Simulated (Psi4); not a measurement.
# SiH3 (silyl radical): levels of theory compared

We compute a comparison of 6 runs (UHF/cc-pVTZ, U-r2SCAN/cc-pVTZ, UBLYP/cc-pVTZ, UPBE/cc-pVTZ, UPBE0/cc-pVTZ, UMP2/cc-pVTZ) of SiH3 (silyl radical). 

The results are computed with Psi4 1.11.

**What is known from experiment.**

The silyl radical is a pyramid of $C_{3v}$ symmetry with three Si–H bonds and an unpaired electron in a silicon orbital of mixed 3s and 3p character; the values below are compiled ones from reference works. The 3p part of that orbital appears in ESR of the radical isolated in krypton, where the $^{29}\mathrm{Si}$ anisotropic coupling constant $B$ has a magnitude of $24$ G [5]. The isotropic $^{1}\mathrm{H}$ coupling of the matrix-trapped radical is $8.1$ G [6]. In krypton the radical rotates, and the observed $g_\perp = 2.005$ and $g_\parallel = 2.007$ [5] are motional averages, not the principal values of a fixed molecule.

The pyramid inverts through a planar form, and its umbrella mode $\nu_2$ ($A_1$) lies at $727.9\ \mathrm{cm^{-1}}$ in the gas [4]. This is an anharmonic interval in a double-well potential, so a harmonic frequency computed at the pyramidal minimum should lie above it.

For the energy of the bonds, the enthalpy of formation of the gas at $298$ K is given as $205.4 \pm 13$ kJ/mol [1] and as $200.4 \pm 2.5$ kJ/mol [2], which agree within their uncertainties. The $\mathrm{H_2Si{-}H}$ dissociation energy is listed as $268$ kJ/mol [3], which is low against the usual value of about $290$ kJ/mol and is doubtful as a benchmark. Adding an electron to the half-filled orbital releases $1.406$ eV, the electron affinity [3].

Sources

[1] a printed reference work, on heats of formation of free radicals
[2] a printed reference work, on enthalpies of formation of free radicals
[3] a printed reference work, on structure and properties of AH3 type molecules
[4] a printed reference work, on vibrational frequencies of pyramidal XH3 molecules
[5] a printed reference work, on ESR of matrix-isolated Group IV hydride radicals
[6] a printed reference work, on EPR hyperfine couplings of small inorganic radicals

This is context; the session makes no direct comparison.

## 1. The system as given

The species is SiH3 (4 atoms), meant as a doublet with charge 0. SMILES: `[SiH3]`. The Si1–H3 distance was set to 1.932 Å, away from the relaxed value.

Bond lengths: Si1–H2 1.486 Å, Si1–H4 1.486 Å. Angles: H2–Si1–H4 111.2°. A long bond or contact: Si1–H3 1.932 Å.

## 2. The energy at UHF/cc-pVTZ (run 1)

The input, h3si.xyz:

```xyz
4
H3Si
Si     0.449142     0.385566    -0.231285
H      0.714512     1.077766     1.056645
H     -0.224040    -1.401650     0.060130
H     -0.473528     1.175716    -1.087245
```

The input, job.py:

```python
import psi4

psi4.set_memory('1600 MB')
psi4.set_num_threads(1)
psi4.core.set_output_file('run.log', False)

with open('h3si.xyz') as f:
    atoms = ''.join(f.readlines()[2:])
geom = psi4.geometry('0 2\n' + atoms + 'symmetry c1\nno_reorient\nno_com')

options = {'basis': 'cc-pVTZ', 'reference': 'uhf', 'puream': True, 'e_convergence': 1e-09, 'd_convergence': 1e-08, 'scf_type': 'pk', 'maxiter': 100}
psi4.set_options(options)

result, w = psi4.energy("hf", molecule=geom, return_wfn=True)
psi4.oeprop(w, "LOWDIN_CHARGES", "DIPOLE", "QUADRUPOLE", title="HF")
print(f'hf energy: {result:.10f} Eh')
```

The run is started by

```sh
$ python job.py
```

run.log:

```text
[...]
  Running in c1 symmetry.
[...]
  Nuclear repulsion =   14.394970485098431
[...]
  Multiplicity = 2
[...]
  Nalpha       = 9
  Nbeta        = 8
[...]
    Number of basis functions: 76
[...]
   @UHF iter   1:  -290.57573360044819   -5.99160e-01   1.82881e-03 ADIIS/DIIS
[...]
   @UHF iter  14:  -290.59991512343379   -1.20508e-11   8.06513e-09 DIIS
[...]
   @S^2 Observed:                7.549206764E-01
[...]
    Orbital Energies [Eh]
    ---------------------
    Alpha Occupied:
       1A    -68.821584     2A     -6.165538     3A     -4.277953
       4A     -4.268122     5A     -4.267279     6A     -0.717220
       7A     -0.505002     8A     -0.439666     9A     -0.343633
    Alpha Virtual:
      10A      0.093444    11A      0.143916    12A      0.151942
      13A      0.263200    14A      0.295428    15A      0.315620
      16A      0.320420    17A      0.320501    18A      0.348752
      19A      0.426256    20A      0.435158    21A      0.462410
      22A      0.495361    23A      0.664312    24A      0.731968
      25A      0.799223    26A      0.843716    27A      0.879115
[...]
  @UHF Final Energy:  -290.59991512343379
   => Energetics <=
    Nuclear Repulsion Energy =             14.3949704850984315
    One-Electron Energy =                -430.8414473084263818
    Two-Electron Energy =                 125.8465616998941528
    Total Energy =                       -290.5999151234337887
  UHF NO Occupations:
  HONO-2 :    7  A 1.9996839
  HONO-1 :    8  A 1.9980349
[...]
 Multipole Moments:
 ------------------------------------------------------------------------------------
     Multipole            Electronic (a.u.)      Nuclear  (a.u.)        Total (a.u.)
 ------------------------------------------------------------------------------------
 L = 1.  Multiply by 2.5417464519 to convert [e a0] to [Debye]
 Dipole X            :        -11.8025372           11.9145947            0.1120575
 Dipole Y            :        -11.4817111           11.8103272            0.3286161
 Dipole Z            :          6.0160183           -6.0631107           -0.0470924
 Magnitude           :                                                    0.3503756
 L = 2.  Multiply by 1.3450342976 to convert [e a0^2] to [Debye ang]
 Quadrupole XX       :        -25.1741511           12.8885072          -12.2856440
 Quadrupole XY       :        -10.3852923           10.5410775            0.1557852
[...]
```

On the terminal:

```text
hf energy: -290.5999151234 Eh
```

It took 2.5 s on 1 thread of Intel Xeon 6975P-C (Granite Rapids), shared host; peak memory 0.44 GiB.

## 3. A single-point energy at U-r2SCAN/cc-pVTZ (run 2)

The input, calc.py:

```python
import psi4

psi4.set_memory('1600 MB')
psi4.set_num_threads(1)
psi4.set_output_file('psi4.out', False)

m = psi4.geometry("""
0 2
Si     0.449142     0.385566    -0.231285
H      0.714512     1.077766     1.056645
H     -0.224040    -1.401650     0.060130
H     -0.473528     1.175716    -1.087245
symmetry c1
no_reorient
no_com
""")

psi4.set_options({
    'basis': 'cc-pVTZ',
    'reference': 'uks',
    'puream': True,
    'e_convergence': 1e-09,
    'd_convergence': 1e-08,
    'scf_type': 'pk',
    'dft_radial_points': 99,
    'dft_spherical_points': 590,
    'maxiter': 100,
})

e, wfn = psi4.energy('r2scan', return_wfn=True)
psi4.oeprop(wfn, 'MULLIKEN_CHARGES', 'LOWDIN_CHARGES', 'QUADRUPOLE', title='R2SCAN')
print(f'r2scan energy: {e:.10f} Eh')
```

The run is started by

```sh
$ python calc.py
```

psi4.out:

```text
[...]
  Running in c1 symmetry.
[...]
  Nuclear repulsion =   14.394970485098431
[...]
  Multiplicity = 2
[...]
  Nalpha       = 9
  Nbeta        = 8
[...]
    Number of basis functions: 76
[...]
   @UKS iter   1:  -291.13693951171717   -3.43784e-01   3.53021e-03 DIIS/ADIIS
[...]
   @UKS iter  12:  -291.17493433347897   -1.04592e-11   7.16164e-09 DIIS
[...]
   @S^2 Observed:                7.549216552E-01
[...]
    Orbital Energies [Eh]
    ---------------------
    Alpha Occupied:
       1A    -65.872421     2A     -5.235670     3A     -3.581653
       4A     -3.576952     5A     -3.575431     6A     -0.503698
       7A     -0.342809     8A     -0.299399     9A     -0.214528
    Alpha Virtual:
      10A     -0.049031    11A      0.018593    12A      0.021788
      13A      0.146432    14A      0.163720    15A      0.163797
      16A      0.199819    17A      0.199979    18A      0.234093
      19A      0.316261    20A      0.333900    21A      0.338834
      22A      0.381773    23A      0.487699    24A      0.557483
      25A      0.603837    26A      0.652537    27A      0.687213
[...]
  @UKS Final Energy:  -291.17493433347897
   => Energetics <=
    Nuclear Repulsion Energy =             14.3949704850984315
    One-Electron Energy =                -431.0672061226255778
    Two-Electron Energy =                 147.3601716401099395
    DFT Exchange-Correlation Energy =     -21.8628703360617500
    Empirical Dispersion Energy =           0.0000000000000000
    VV10 Nonlocal Energy =                  0.0000000000000000
    Total Energy =                       -291.1749343334789728
[...]
 Multipole Moments:
 ------------------------------------------------------------------------------------
     Multipole            Electronic (a.u.)      Nuclear  (a.u.)        Total (a.u.)
 ------------------------------------------------------------------------------------
 L = 1.  Multiply by 2.5417464519 to convert [e a0] to [Debye]
 Dipole X            :        -11.8357350           11.9145947            0.0788597
 Dipole Y            :        -11.5600841           11.8103272            0.2502431
 Dipole Z            :          6.0308361           -6.0631107           -0.0322746
 Magnitude           :                                                    0.2643522
 L = 2.  Multiply by 1.3450342976 to convert [e a0^2] to [Debye ang]
 Quadrupole XX       :        -25.0202422           12.8885072          -12.1317351
 Quadrupole XY       :        -10.3610443           10.5410775            0.1800333
[...]
  Mulliken Charges: (a.u.)
   Center  Symbol    Alpha    Beta     Spin     Total
       1    SI     7.40723  6.48500  0.92223  0.10777
       2     H     0.51715  0.49737  0.01978 -0.01452
       3     H     0.55847  0.52027  0.03820 -0.07873
       4     H     0.51715  0.49737  0.01979 -0.01452
   Total alpha =  9.00000, Total beta =  8.00000, Total charge =  0.00000
  Lowdin Charges: (a.u.)
   Center  Symbol    Alpha    Beta     Spin     Total
       1    SI     7.28140  6.37188  0.90952  0.34672
       2     H     0.58152  0.55173  0.02979 -0.13325
[...]
```

On the terminal:

```text
r2scan energy: -291.1749343335 Eh
```

Run time: 18 s. Hardware: 1 thread of Intel Xeon 6975P-C (Granite Rapids), shared host; peak memory 1 GiB.

Runs 3 to 4 aren't shown in full; the table further down has their settings and results.

## 4. Energy and gradient at UPBE0/cc-pVTZ (run 5)

h3si.xyz is that of step 2.

The input, run.py:

```python
import psi4

psi4.set_memory('1600 MB')
psi4.set_num_threads(1)
psi4.core.set_output_file('h3si.out', False)

with open('h3si.xyz') as f:
    atoms = ''.join(f.readlines()[2:])
molecule = psi4.geometry('0 2\n' + atoms + 'symmetry c1\nno_reorient\nno_com')

options = {'reference': 'uks', 'puream': True, 'e_convergence': 1e-09, 'd_convergence': 1e-08, 'scf_type': 'pk', 'dft_radial_points': 99, 'dft_spherical_points': 590, 'maxiter': 100}
psi4.set_options(options)

e, wfn = psi4.gradient('pbe0/cc-pVTZ', return_wfn=True)
print('gradient / Eh bohr^-1')
print(e.np.round(6))
print(f'energy = {wfn.energy():.10f} Eh')
for k, v in sorted(psi4.core.scalar_variables().items()):
    print(f'{k:45s} {v:18.10f}')
```

The run is started by

```sh
$ python run.py
```

h3si.out:

```text
[...]
  Running in c1 symmetry.
[...]
  Nuclear repulsion =   14.394970485098431
[...]
  Multiplicity = 2
[...]
  Nalpha       = 9
  Nbeta        = 8
[...]
    Number of basis functions: 76
[...]
   @UKS iter   1:  -291.04872749337676   -3.92011e-01   3.11430e-03 DIIS/ADIIS
[...]
   @UKS iter  12:  -291.07618095141572   -4.43379e-12   2.18349e-09 DIIS
[...]
   @S^2 Observed:                7.527499089E-01
[...]
    Orbital Energies [Eh]
    ---------------------
    Alpha Occupied:
       1A    -66.302076     2A     -5.364848     3A     -3.703261
       4A     -3.697477     5A     -3.696357     6A     -0.549518
       7A     -0.379459     8A     -0.332159     9A     -0.241109
    Alpha Virtual:
      10A     -0.024642    11A      0.036959    12A      0.039837
      13A      0.154392    14A      0.184111    15A      0.184883
      16A      0.193459    17A      0.202890    18A      0.237987
      19A      0.303824    20A      0.313626    21A      0.337406
      22A      0.354245    23A      0.491080    24A      0.558365
      25A      0.616974    26A      0.661956    27A      0.695518
[...]
  @UKS Final Energy:  -291.07618095141572
   => Energetics <=
    Nuclear Repulsion Energy =             14.3949704850984315
    One-Electron Energy =                -431.0706594729762173
    Two-Electron Energy =                 142.0376432769349151
    DFT Exchange-Correlation Energy =     -16.4381352404728673
    Empirical Dispersion Energy =           0.0000000000000000
    VV10 Nonlocal Energy =                  0.0000000000000000
    Total Energy =                       -291.0761809514157221
[...]
 Multipole Moments:
 ------------------------------------------------------------------------------------
     Multipole            Electronic (a.u.)      Nuclear  (a.u.)        Total (a.u.)
 ------------------------------------------------------------------------------------
 L = 1.  Multiply by 2.5417464519 to convert [e a0] to [Debye]
 Dipole X            :        -11.8444682           11.9145947            0.0701265
 Dipole Y            :        -11.5592298           11.8103272            0.2510974
 Dipole Z            :          6.0357147           -6.0631107           -0.0273960
 Magnitude           :                                                    0.2621415
[...]
  -Total Gradient:
     Atom            X                  Y                   Z
    ------   -----------------  -----------------  -----------------
       1        0.016806921744     0.057655122456    -0.006680967365
       2        0.001248695856     0.000323625195    -0.001916557393
       3       -0.020353842502    -0.058216323152     0.008620538374
       4        0.002298350768     0.000237469001    -0.000023088276
[...]
```

Standard output:

```text
gradient / Eh bohr^-1
[[ 1.6807e-02  5.7655e-02 -6.6810e-03]
 [ 1.2490e-03  3.2400e-04 -1.9170e-03]
 [-2.0354e-02 -5.8216e-02  8.6210e-03]
 [ 2.2980e-03  2.3700e-04 -2.3000e-05]]
energy = -291.0761809514 Eh
CURRENT ENERGY                                   -291.0761809514
CURRENT REFERENCE ENERGY                         -291.0761809514
DD SOLVATION ENERGY                                 0.0000000000
DFT FUNCTIONAL TOTAL ENERGY                      -291.0761809514
DFT TOTAL ENERGY                                 -291.0761809514
DFT VV10 ENERGY                                     0.0000000000
DFT XC ENERGY                                     -16.4381352405
GRID ELECTRONS ALPHA                                9.0000000239
GRID ELECTRONS BETA                                 8.0000000274
GRID ELECTRONS TOTAL                               17.0000000513
NUCLEAR REPULSION ENERGY                           14.3949704851
ONE-ELECTRON ENERGY                              -431.0706594730
PCM POLARIZATION ENERGY                             0.0000000000
PE ENERGY                                           0.0000000000
SCF ITERATION ENERGY                             -291.0761809514
SCF ITERATIONS                                     12.0000000000
SCF TOTAL ENERGY                                 -291.0761809514
TWO-ELECTRON ENERGY                               142.0376432769
XC GRID RADIAL POINTS                              99.0000000000
XC GRID SPHERICAL POINTS                          590.0000000000
XC GRID TOTAL POINTS                           224607.0000000000
```

It took 12 s on 1 thread of Intel Xeon 6975P-C (Granite Rapids), shared host; peak memory 0.93 GiB.

## 5. The energy at UMP2/cc-pVTZ (run 6)

The input, calc.py:

```python
import psi4

psi4.set_memory('1600 MB')
psi4.set_num_threads(1)
psi4.set_output_file('psi4.out', False)

molecule = psi4.geometry("""
0 2
Si     0.84875537     0.72861414    -0.43706531
H      1.35023199     2.03668257     1.99676966
H     -0.42337424    -2.64873462     0.11362923
H     -0.89483823     2.22178124    -2.05459528
units bohr
symmetry c1
no_reorient
no_com
""")

psi4.set_options({
    'reference': 'uhf',
    'puream': True,
    'e_convergence': 1e-09,
    'd_convergence': 1e-08,
    'scf_type': 'pk',
    'num_frozen_docc': 5,
    'mp2_type': 'conv',
    'maxiter': 100,
})

e, wfn = psi4.energy("mp2/cc-pVTZ", return_wfn=True)
print(f'total energy {e:.8f} hartree = {e * 27.211386:.5f} eV')
```

The run is started by

```sh
$ python calc.py
```

psi4.out:

```text
[...]
  Running in c1 symmetry.
[...]
  Nuclear repulsion =   14.394970494229050
[...]
  Multiplicity = 2
[...]
  Nalpha       = 9
  Nbeta        = 8
[...]
    Number of basis functions: 76
[...]
   @UHF iter   1:  -290.57573360094216   -5.99160e-01   1.82881e-03 DIIS/ADIIS
[...]
   @UHF iter  14:  -290.59991512393054   -1.26192e-11   8.06513e-09 DIIS
[...]
   @S^2 Observed:                7.549206764E-01
[...]
    Orbital Energies [Eh]
    ---------------------
    Alpha Occupied:
       1A    -68.821584     2A     -6.165538     3A     -4.277953
       4A     -4.268122     5A     -4.267279     6A     -0.717220
       7A     -0.505002     8A     -0.439666     9A     -0.343633
    Alpha Virtual:
      10A      0.093444    11A      0.143916    12A      0.151942
      13A      0.263200    14A      0.295428    15A      0.315620
      16A      0.320420    17A      0.320501    18A      0.348752
      19A      0.426256    20A      0.435158    21A      0.462410
      22A      0.495361    23A      0.664312    24A      0.731968
      25A      0.799223    26A      0.843716    27A      0.879115
[...]
  @UHF Final Energy:  -290.59991512393054
   => Energetics <=
    Nuclear Repulsion Energy =             14.3949704942290495
    One-Electron Energy =                -430.8414473294899381
    Two-Electron Energy =                 125.8465617113303665
    Total Energy =                       -290.5999151239305434
  UHF NO Occupations:
  HONO-2 :    7  A 1.9996839
  HONO-1 :    8  A 1.9980349
[...]
 Multipole Moments:
 ------------------------------------------------------------------------------------
     Multipole            Electronic (a.u.)      Nuclear  (a.u.)        Total (a.u.)
 ------------------------------------------------------------------------------------
 L = 1.  Multiply by 2.5417464519 to convert [e a0] to [Debye]
 Dipole X            :        -11.8025372           11.9145947            0.1120575
 Dipole Y            :        -11.4817111           11.8103272            0.3286160
 Dipole Z            :          6.0160183           -6.0631107           -0.0470924
 Magnitude           :                                                    0.3503756
[...]
	SCS-MP2 Total Energy (a.u.)        :  -290.72916584296246
	SOS-MP2 Total Energy (a.u.)        :  -290.72461884548630
	SCSN-MP2 Total Energy (a.u.)       :  -290.62392327060479
[...]
	SOS-PI-MP2 Total Energy (a.u.)     :  -290.74540279907893
[...]
	MP2 Total Energy (a.u.)            :  -290.71747588432220
[...]
```

Standard output:

```text
total energy -290.71747588 hartree = -7910.82545 eV
```

Run time: 3.6 s. Hardware: 1 thread of Intel Xeon 6975P-C (Granite Rapids), shared host; peak memory 0.44 GiB.

## 6. The series

```csv
run,level,integration grid,task,energy (Eh),dipole moment (D),HOMO energy (eV),LUMO energy (eV),wall time
1,UHF/cc-pVTZ,–,energy,-290.599915,0.89,-9.35,0.94,2.5 s
2,U-r2SCAN/cc-pVTZ,99 radial × 590 angular,energy,-291.174934,0.67,-5.84,-3.22,18 s
3,UBLYP/cc-pVTZ,99 radial × 590 angular,gradient,-291.197652,0.69,-5.25,-3.77,11 s
4,UPBE/cc-pVTZ,99 radial × 590 angular,energy,-291.046546,0.63,-5.47,-3.72,9 s
5,UPBE0/cc-pVTZ,99 radial × 590 angular,gradient,-291.076181,0.67,-6.56,-2.78,12 s
6,UMP2/cc-pVTZ,–,energy,-290.717476,–,-9.35,0.94,3.6 s
```

## 7. Summary of results

```
                                                         quantity          value
                                              run 6: total energy  -290.71748 Eh
run 6: HOMO energy (Hartree–Fock orbitals) (highest over α and β)       -9.35 eV
 run 6: LUMO energy (Hartree–Fock orbitals) (lowest over α and β)        0.94 eV
               run 6: correlation energy (5 core orbitals frozen)     -117.6 mEh
                         run 6: ⟨S²⟩ of the reference determinant          0.755
```

In words: Over runs 1, 2, 3, 4, 5 the dipole moment (its size) runs from 0.63 D (UPBE/cc-pVTZ) to 0.89 D (UHF/cc-pVTZ). Totals of different functionals can't be ranked against each other. All runs together took 56 s, the longest 18 s.
